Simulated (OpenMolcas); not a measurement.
# Li2 (lithium dimer), step by step

We compute a single-point energy (UHF/3-21G), then a single-point energy (CASSCF(2,2)/3-21G), then the energy (CASPT2(2,2)/3-21G), then the energy (SC-NEVPT2(2,2)/3-21G), then the energy (MRCI(2,2)/3-21G) of Li2 (lithium dimer). 

Program for the calculation: OpenMolcas 26.06.

**What is known from experiment.**

Li₂ (dilithium), free molecule: measured properties

In its X ¹Σg⁺ ground state, gas-phase Li₂ is held together by a single long, weak σ bond formed mainly from the two 2s electrons, and the values that follow, all from reference works, describe that bond and the response of its electrons.

The equilibrium bond length is given as 2.673 Å [10], 2.672 Å [7] and 2.67 Å [9], from spectroscopy. The rotational constant Bₑ is 0.6726 cm⁻¹ [10] or 0.672 cm⁻¹ [9], and a further work gives B as 0.67 cm⁻¹ [11]. Taken with the bond length, these constants correspond to ⁷Li₂; for ⁶Li₂ the same bond length would give a Bₑ about 17% larger.

The harmonic stretching wavenumber is 351.4 cm⁻¹ [9] or, rounded, 351 cm⁻¹ [8]. The 351.3 cm⁻¹ given for the Li–Li stretch [7] is also the harmonic constant, not the observed fundamental, and matches these. The harmonic constant is the one to set beside a calculated harmonic frequency, with the mass of ⁷Li used for both atoms.

The weakness of the bond shows in its dissociation energy. Spectroscopic data give D₀, counted from the ground vibrational level, as 8342 cm⁻¹ [5], or about 100 kJ/mol. Another compiled value is 101.0 ± 1.2 kJ/mol [6], and a third, 105 kJ/mol [4], is somewhat above the usual D₀. For comparison with calculation, D₀ is the best defined of the three, but it already includes the zero-point energy: the depth of the potential well, Dₑ, is larger by about 2 kJ/mol.

Removing one electron from the dimer takes 5.1127 ± 0.0003 eV [2], in agreement with a compiled 5.11 eV [1]. A lower figure of 4.96 eV [3] is an old value, about 0.15 eV below the other two, and is not a sound reference.

The diffuse bonding electrons also make the molecule highly polarizable. The average static dipole polarizability is 34 × 10⁻²⁴ cm³ [12], an older value, to be compared with one third of the trace of the calculated tensor.

Sources

[1] a printed reference work, on ionic radii, ionisation potentials and electron affinities
[2] a printed reference work, on gas-phase ionization energies and ion heats of formation
[3] a printed reference work, on Hartree-Fock wave functions of diatomic molecules
[4] a printed reference work, on bond dissociation and ionization energies of small molecules
[5] a printed reference work, on spectroscopic constants of ground-state diatomic molecules
[6] a printed reference work, on dissociation energies of small intermetallic molecules
[7] a printed reference work, on molecular spectroscopy data for small molecules
[8] a printed reference work, on vibrational spectra of diatomic molecules
[9] a printed reference work, on molecular orbitals and spectroscopic parameters of dimers
[10] a printed reference work, on spectroscopic constants of diatomic molecules
[11] a printed reference work, on rotational energy levels and spectroscopy of linear molecules
[12] a printed reference work, on average electric dipole polarizabilities of molecules

The runs below aren't set against these values.

### 1 The system as given

Li2: 2 atoms, total charge 0, spin state singlet. SMILES: `[Li][Li]`. The Li1–Li2 distance was set to 5.346 Å, away from the relaxed value.

### 2 A single-point energy at UHF/3-21G (run 1)

Contents of step1.input:

```
* Li2 Hartree-Fock

&GATEWAY
  BasLib
  $CurrDir
  BasisSet
  Li.3-21G....
  Li1 0.000000 0.000000 -2.672900 angstrom
  Li2 0.000000 0.000000 2.672900 angstrom
  End of Basis

&SEWARD

&SCF
  UHF
  Scramble
  0.25
  PrOrbitals
  1 1
```

The basis set 3-21G is read from a file made from the Basis Set Exchange's data (not shown).

Launch:

```
$ export MOLCAS_MEM=1860
$ pymolcas step1.input > step1.log
```

Log:

```text
--- Start Module: gateway ---
[...]
--- Stop Module: gateway /rc=_RC_ALL_IS_WELL_ ---
--- Start Module: seward ---
[...]
      Basis functions           18
--- Stop Module: seward /rc=_RC_ALL_IS_WELL_ ---
--- Start Module: scf ---
[...]
       Convergence after  15 Iterations
[...]
::    Total SCF energy                                -14.7637131301
[...]
      Total spin, S                                     0.6054793401
[...]
      Total electronic charge=    6.000000
      Total            charge=   -0.000000
[...]
      Dipole Moment (debye):
      Origin of the operator (angstrom)=    0.0000    0.0000    0.0000
                   X=  3.1251E-07               Y=  4.8507E-06               Z= -2.0272E-04           Total=  2.0278E-04
      Quadrupole Moment (debye*angstrom):
[...]
--- Stop Module: scf /rc=_RC_ALL_IS_WELL_ ---
[...]
```

It took 1.4 s on 1 thread of Intel Xeon 6975P-C (Granite Rapids), shared host; peak memory 0.37 GiB.

### 3 A single-point energy at CASSCF(2,2)/3-21G (run 2)

Contents of step2.input:

```
&gateway
baslib=$CurrDir
basisset
Li.3-21G....
Li1 0.000000 0.000000 -2.672900 angstrom
Li2 0.000000 0.000000 2.672900 angstrom
End of Basis
&seward
&rasscf
fileorb=$CurrDir/step1.UnaOrb
spin=1
nactel=2 0 0
inactive=2
ras2=2
orblisting=Nothing
orbappear=Compact
```

The basis set 3-21G is read from a file made from the Basis Set Exchange's data (not shown).

Launch:

```
$ export MOLCAS_MEM=1860
$ pymolcas step2.input > step2.log
```

Log:

```text
--- Start Module: gateway ---
[...]
--- Stop Module: gateway /rc=_RC_ALL_IS_WELL_ ---
--- Start Module: seward ---
[...]
      Basis functions           18
--- Stop Module: seward /rc=_RC_ALL_IS_WELL_ ---
--- Start Module: rasscf ---
[...]
      Number of active orbitals                  2
[...]
      Spin quantum number                      0.0
[...]
      Active orbitals                            2
[...]
      Number of CSFs                             3
[...]
      Number of root(s) required                 1
[...]
      Convergence after 13 iterations
[...]
      printout of CI-coefficients larger than  0.05 for root  1
      energy=     -14.764752
      conf/sym  11     Coeff  Weight
             1  20  -0.81516 0.66448
             3  02   0.57924 0.33552
      Natural orbitals and occupation numbers for root  1
      sym 1:   1.328958   0.671042
      ************************************************************************************************************************
      *                                                    Final results                                                     *
[...]
::    RASSCF root number  1 Total energy:    -14.76475170
[...]
      Total electronic charge=    6.000000
      Total            charge=   -0.000000
[...]
      Dipole Moment (debye):
      Origin of the operator (angstrom)=    0.0000    0.0000    0.0000
                   X=  1.2174E-07               Y=  3.1322E-06               Z= -1.6916E-03           Total=  1.6916E-03
      Quadrupole Moment (debye*angstrom):
[...]
--- Stop Module: rasscf /rc=_RC_ALL_IS_WELL_ ---
[...]
```

It took 1.4 s on 1 thread of Intel Xeon 6975P-C (Granite Rapids), shared host; peak memory 0.37 GiB.

### 4 The energy at CASPT2(2,2)/3-21G (run 3)

Contents of step3.input:

```
* Li2 CASPT2

&GATEWAY
 BasLib=$CurrDir
 BasisSet
 Li.3-21G....
 Li1 0.000000 0.000000 -2.672900 angstrom
 Li2 0.000000 0.000000 2.672900 angstrom
 End of Basis

&SEWARD

&RASSCF
 FileOrb=$CurrDir/step2.RasOrb
 Spin=1
 Nactel=2 0 0
 Inactive=2
 Ras2=2
 OrbListing=Nothing
 OrbAppear=Compact

&CASPT2
 Imaginary=0.1
 Frozen=0
```

The basis set 3-21G is read from a file made from the Basis Set Exchange's data (not shown).

Launch:

```
$ export MOLCAS_MEM=1860
$ pymolcas step3.input > step3.log
```

Log:

```text
--- Start Module: gateway ---
[...]
--- Stop Module: gateway /rc=_RC_ALL_IS_WELL_ ---
[...]
      Basis functions           18
[...]
--- Start Module: rasscf ---
[...]
      Number of active orbitals                  2
[...]
      Spin quantum number                      0.0
[...]
      Active orbitals                            2
[...]
      Number of CSFs                             3
[...]
      Number of root(s) required                 1
[...]
      Convergence after  4 iterations
[...]
      printout of CI-coefficients larger than  0.05 for root  1
      energy=     -14.764752
      conf/sym  11     Coeff  Weight
             1  20  -0.81515 0.66447
             3  02   0.57925 0.33553
      Natural orbitals and occupation numbers for root  1
      sym 1:   1.328945   0.671055
      ************************************************************************************************************************
      *                                                    Final results                                                     *
[...]
::    RASSCF root number  1 Total energy:    -14.76475171
[...]
      Total electronic charge=    6.000000
      Total            charge=   -0.000000
[...]
      Dipole Moment (debye):
      Origin of the operator (angstrom)=    0.0000    0.0000    0.0000
                   X=  6.9756E-08               Y=  1.7146E-06               Z= -1.1504E-03           Total=  1.1504E-03
      Quadrupole Moment (debye*angstrom):
[...]
--- Stop Module: rasscf /rc=_RC_ALL_IS_WELL_ ---
--- Start Module: caspt2 ---
[...]
 ###    WARNING: User changed nr of frozen orbitals.                         ###
 ###############################################################################
[...]
      E2 (Variational):          -0.0013886003
      Total energy:             -14.7661403054
[...]
      Reference weight:           0.99793
[...]
::    CASPT2 Root  1     Total energy:    -14.76614031
[...]
--- Stop Module: caspt2 /rc=_RC_ALL_IS_WELL_ ---
[...]
```

It took 1.2 s on 1 thread of Intel Xeon 6975P-C (Granite Rapids), shared host; peak memory 0.37 GiB.

### 5 The energy at SC-NEVPT2(2,2)/3-21G (run 4)

Contents of step4.input:

```
* Li2 NEVPT2
>>> EXPORT MOLCAS_PRINT=2

&GATEWAY
 BasLib
 $CurrDir
 BasisSet
 Li.3-21G....
 Li1 0.000000 0.000000 -2.672900 angstrom
 Li2 0.000000 0.000000 2.672900 angstrom
 End of Basis

&SEWARD

&RASSCF
 FileOrb
 $CurrDir/step2.RasOrb
 Spin
 1
 Nactel
 2 0 0
 Inactive
 2
 Ras2
 2
 OrbListing
 Nothing
 OrbAppear
 Compact

&CASPT2
 SC-NEVPT2
 Frozen
 0
```

The basis set 3-21G is read from a file made from the Basis Set Exchange's data (not shown).

Launch:

```
$ export MOLCAS_MEM=1860
$ pymolcas step4.input > step4.log
```

Log:

```text
--- Start Module: gateway ---
[...]
--- Stop Module: gateway /rc=_RC_ALL_IS_WELL_ ---
[...]
      Basis functions           18
[...]
--- Start Module: rasscf ---
[...]
      Number of active orbitals                  2
[...]
      Spin quantum number                      0.0
[...]
      Active orbitals                            2
[...]
      Number of CSFs                             3
[...]
      Number of root(s) required                 1
[...]
      Convergence after  4 iterations
[...]
      printout of CI-coefficients larger than  0.05 for root  1
      energy=     -14.764752
      conf/sym  11     Coeff  Weight
             1  20  -0.81515 0.66447
             3  02   0.57925 0.33553
      Natural orbitals and occupation numbers for root  1
      sym 1:   1.328945   0.671055
      ************************************************************************************************************************
      *                                                    Final results                                                     *
[...]
::    RASSCF root number  1 Total energy:    -14.76475171
[...]
      Total electronic charge=    6.000000
      Total            charge=   -0.000000
[...]
      Dipole Moment (debye):
      Origin of the operator (angstrom)=    0.0000    0.0000    0.0000
                   X=  6.9756E-08               Y=  1.7146E-06               Z= -1.1504E-03           Total=  1.1504E-03
      Quadrupole Moment (debye*angstrom):
[...]
--- Stop Module: rasscf /rc=_RC_ALL_IS_WELL_ ---
--- Start Module: caspt2 ---
[...]
 ###    WARNING: User changed nr of frozen orbitals.                         ###
 ###############################################################################
[...]
      E2 (Variational):          -0.0010832617
[...]
      E2 (Variational):          -0.0010832613
      Total energy:             -14.7658349664
[...]
      Reference weight:           0.99903
[...]
::    SC-NEVPT2 Root  1     Total energy:    -14.76583497
[...]
--- Stop Module: caspt2 /rc=_RC_ALL_IS_WELL_ ---
[...]
```

Wall time 1.2 s (1 thread of Intel Xeon 6975P-C (Granite Rapids), shared host); peak memory 0.37 GiB.

### 6 The energy at MRCI(2,2)/3-21G (run 5)

Contents of step5.inp:

```
* Li2 MRCI

&GATEWAY
 BasLib=$CurrDir
 BasisSet
 Li.3-21G....
 Li1 0.000000 0.000000 -2.672900 angstrom
 Li2 0.000000 0.000000 2.672900 angstrom
 End of Basis

&SEWARD

&RASSCF
 FileOrb=$CurrDir/step2.RasOrb
 Spin=1
 Nactel=2 0 0
 Inactive=2
 Ras2=2
 OrbListing=Nothing
 OrbAppear=Compact

&MOTRA
 LumOrb
 Frozen=0

&GUGA
 Electrons=6
 Spin=1
 Inactive=2
 Active=2
 CIAll=1

&MRCI
 SDCI
```

The basis set 3-21G is read from a file made from the Basis Set Exchange's data (not shown).

Launch:

```
$ export MOLCAS_MEM=1860
$ pymolcas step5.inp > step5.log
```

Log:

```text
--- Start Module: gateway ---
[...]
--- Stop Module: gateway /rc=_RC_ALL_IS_WELL_ ---
[...]
      Basis functions           18
[...]
      Number of active orbitals                  2
[...]
      Spin quantum number                      0.0
[...]
      Active orbitals                            2
[...]
      Number of CSFs                             3
[...]
      Number of root(s) required                 1
[...]
      Convergence after  4 iterations
[...]
      printout of CI-coefficients larger than  0.05 for root  1
      energy=     -14.764752
      conf/sym  11     Coeff  Weight
             1  20  -0.81515 0.66447
             3  02   0.57925 0.33553
      Natural orbitals and occupation numbers for root  1
      sym 1:   1.328945   0.671055
      ************************************************************************************************************************
      *                                                    Final results                                                     *
[...]
::    RASSCF root number  1 Total energy:    -14.76475171
[...]
      Dipole Moment (debye):
      Origin of the operator (angstrom)=    0.0000    0.0000    0.0000
                   X=  6.9756E-08               Y=  1.7146E-06               Z= -1.1504E-03           Total=  1.1504E-03
      Quadrupole Moment (debye*angstrom):
[...]
      *** WARNING: Default frozen orbitals is overwritten by user input.
      *** Default values:   2
[...]
--- Start Module: guga ---
[...]
--- Stop Module: guga /rc=_RC_ALL_IS_WELL_ ---
--- Start Module: mrci ---
[...]
       (But an ACPF correction will be computed)
       USE THE DEFAULT ACPF G-VALUE GFAC=  0.33333333333333331
[...]
                      CI ENERGY:   -14.76705198
[...]
                ACPF CORRECTION:    -0.00001643
[...]
      Total electronic charge=    6.000000
      Total            charge=    0.000000
[...]
     ACPF CORRECTION:     -0.00001643
[...]
  CI State   1     Total energy:    -14.76705198     QDav:     -0.00002473     QACPF:     -0.00001643
[...]
--- Stop Module: mrci /rc=_RC_ALL_IS_WELL_ ---
[...]
```

Wall time 1.4 s (1 thread of Intel Xeon 6975P-C (Granite Rapids), shared host); peak memory 0.37 GiB.

### 7 Outcome

| quantity | value |
| --- | --- |
| run 1, UHF/3-21G: total energy | -14.76371 Eh |
| run 1, UHF/3-21G: dipole moment | 0.00 D |
| run 1, UHF/3-21G: HOMO energy | -5.29 eV |
| run 1, UHF/3-21G: LUMO energy | 0.38 eV |
| run 1, UHF/3-21G: HOMO–LUMO gap | 5.67 eV |
| run 1, UHF/3-21G: ⟨S²⟩ | 0.972 |
| run 2, CASSCF(2,2)/3-21G: total energy | -14.76475 Eh |
| run 2, CASSCF(2,2)/3-21G: dipole moment (CASSCF density) | 0.00 D |
| run 3, CASPT2(2,2)/3-21G: total energy | -14.76614 Eh |
| run 3, CASPT2(2,2)/3-21G: dipole moment (CASSCF density) | 0.00 D |
| run 4, SC-NEVPT2(2,2)/3-21G: total energy | -14.76583 Eh |
| run 4, SC-NEVPT2(2,2)/3-21G: dipole moment (CASSCF density) | 0.00 D |
| run 5, MRCI(2,2)/3-21G: total energy | -14.76705 Eh |
| run 5, MRCI(2,2)/3-21G: dipole moment (CASSCF density) | 0.00 D |

**Reading.** ⟨S²⟩ (run 1, UHF/3-21G) is 0.97 where a pure singlet has 0.00: the reference is spin-contaminated.
